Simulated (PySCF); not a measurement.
**Cl2 (SMILES ClCl): B3LYP/aug-cc-pVTZ**

Aim: the energy change on altering one bond length of Cl2 at B3LYP/aug-cc-pVTZ, from 2 runs. 

The results are computed with PySCF 2.14.0.

2 further runs of the same task are left out: 2 set aside as unsound or not needed. Runs told in other sessions of the task aren't counted.

**What is known from experiment.**

Molecular chlorine, $\mathrm{Cl_2}$: measured properties

Chlorine is a diatomic gas under ordinary conditions. The values below are compiled ones from reference works and describe the gaseous molecule.

Spectroscopy gives an equilibrium bond length of $0.1989\ \mathrm{nm}$ [7]. Another compilation has $1.99\ \text{Å}$ [2], and an old value from band spectra is $1.98\ \text{Å}$ [8]. The harmonic constant of the stretching vibration is listed as $559.7\ \mathrm{cm^{-1}}$ [2]. An older spectroscopic value of $564.9\ \mathrm{cm^{-1}}$ [7] is doubtful, since it lies above the usual harmonic constant of about $560\ \mathrm{cm^{-1}}$, and the observed fundamental is lower still.

The spectroscopic dissociation energy $D_0$ is $2.481\ \mathrm{eV}$ [7]. The bond dissociation energy at $298\ \mathrm{K}$, from thermochemical data, is $58.2\ \mathrm{kcal/mol}$ [5], or about $2.5\ \mathrm{eV}$; the same figure is also tabulated simply as the bond energy [6]. The value at $298\ \mathrm{K}$ is expected to exceed $D_0$ by about $0.04\ \mathrm{eV}$, because it includes the thermal enthalpy of the atoms and the molecule. A static calculation without spin-orbit coupling should give a well deeper than $D_0$ by roughly $0.1\ \mathrm{eV}$, about one third of it from zero-point energy and the rest from the spin-orbit lowering of the two free atoms.

The first ionization energy is given as $11.48 \pm 0.01\ \mathrm{eV}$ [1] and as $11.50\ \mathrm{eV}$ [2]. For the electron affinity there are two older values, $2.44\ \mathrm{eV}$ [13] and $2.5\ \mathrm{eV}$ [12]. Both are close to the accepted adiabatic affinity of about $2.4\ \mathrm{eV}$; the vertical affinity is much smaller, as the bond lengthens considerably in the anion.

The mean polarizability volume is $4.50\ \text{Å}^3$ from molar refraction [11]. Other compiled values are $4.6 \times 10^{-30}\ \mathrm{m^3}$ [10] and an older $46.1 \times 10^{-25}\ \mathrm{cm^3}$ [9], which agree with each other at about $4.6\ \text{Å}^3$.

The molar heat capacity of the gas at constant pressure is $34.13\ \mathrm{J\,K^{-1}\,mol^{-1}}$ at $288.15\ \mathrm{K}$ and $1\ \mathrm{atm}$ [4]. At constant volume it is $6.01\ \mathrm{cal\,K^{-1}\,mol^{-1}}$ at room temperature [3], slightly below the usual value of roughly $6.1$ in the same unit.

Sources

[1] a printed reference work, on ionization potentials of molecular species
[2] a printed reference work, on atomic polarizabilities and spectroscopic constants of diatomic molecules
[3] a printed reference work, on kinetic theory and specific heats of gases
[4] a printed reference work, on heat capacities of gases and energy equipartition
[5] a printed reference work, on bond dissociation energies of gaseous molecules
[6] a printed reference work, on lone pairs, electronegativity and diatomic bond energies
[7] a printed reference work, on molecular spectroscopy data for small molecules
[8] a printed reference work, on interatomic potentials and constants of diatomic molecules
[9] a printed reference work, on high-pressure gas chromatography with supercritical mobile phases
[10] a printed reference work, on induced dipole interactions and molecular polarizabilities
[11] a printed reference work, on dipole moments and polarizabilities of small molecules
[12] a printed reference work, on ionization and excitation processes in gas plasmas
[13] a printed reference work, on molecular dipole moments, polarizabilities and electron affinities

This is context; the session makes no direct comparison.

## (1) The system as given

Cl2 has 2 atoms, charge 0, and is taken as a singlet. As SMILES, `ClCl`. Geometry: relaxed at GFN2-xTB.

Bond lengths: Cl1–Cl2 2.016 Å.

## (2) The energy at B3LYP/aug-cc-pVTZ

The input, input.py:

```python
from pyscf import gto, dft

system = gto.Mole()
system.atom = 'Cl 0.859850 -0.286310 0.440860; Cl -0.859850 0.286310 -0.440860'
system.verbose = 3
system.max_memory = 1860
system.basis = 'aug-cc-pvtz'
system.charge = 0
system.build()

mf = dft.RKS(system, xc='b3lyp')
mf.grids.level = 5
mf.conv_tol = 1e-10
mf.kernel()
if not mf.converged:
    mf = mf.newton().run(mf.mo_coeff, mf.mo_occ)

e_tot = mf.e_tot
print(f'total energy: {e_tot:.8f} hartree')
```

Launch:

```sh
OMP_NUM_THREADS=1 python input.py
```

What it wrote:

```text
converged SCF energy = -920.43672432853
total energy: -920.43672433 hartree
```

Wall time 7.2 s (1 thread of Intel Xeon Platinum 8259CL at 2.50GHz (Skylake/Cascade Lake), shared host); peak memory 0.47 GiB.

## (3) The distorted shape

The input, run.py:

```python
from pyscf import gto, dft

mol = gto.M(
    atom=[
    ('Cl', (1.117844, -0.372216, 0.573138)),
    ('Cl', (-0.859850, 0.286310, -0.440860)),
],
    spin=0,
    max_memory=1860,
    verbose=3,
    basis='aug-cc-pvtz',
)

mf = dft.RKS(mol, xc='b3lyp')
mf.conv_tol = 1e-10
mf.grids.level = 5
mf.kernel()
if not mf.converged:
    mf = mf.newton().run(mf.mo_coeff, mf.mo_occ)

e_final = mf.e_tot
print('E = %.10f Eh' % e_final)
```

Launch:

```sh
OMP_NUM_THREADS=1 python run.py
```

What it wrote:

```text
converged SCF energy = -920.417325502742
E = -920.4173255027 Eh
```

Run time: 7.2 s. Hardware: 1 thread of Intel Xeon Platinum 8259CL at 2.50GHz (Skylake/Cascade Lake), shared host; peak memory 0.47 GiB.

## (4) What came out

Level: B3LYP/aug-cc-pVTZ.

| quantity | value |
| --- | --- |
| first shape: total energy | -920.43672 Eh |
| first shape: dipole moment | 0.00 D |
| first shape: HOMO energy | -8.53 eV |
| first shape: LUMO energy | -3.65 eV |
| first shape: HOMO–LUMO gap | 4.89 eV |
| distorted shape: total energy | -920.41733 Eh |
| distorted shape: dipole moment | 0.00 D |
| distorted shape: HOMO energy | -9.07 eV |
| distorted shape: LUMO energy | -5.68 eV |
| distorted shape: HOMO–LUMO gap | 3.39 eV |
| energy change with the Cl1–Cl2 bond stretched from 2.016 to 2.318 Å | 0.528 eV |

**Reading.** With the Cl1–Cl2 bond stretched from 2.016 to 2.318 Å the energy rises by 0.53 eV (50.9 kJ/mol). The first shape isn't relaxed at this level, so the change isn't measured from a minimum.
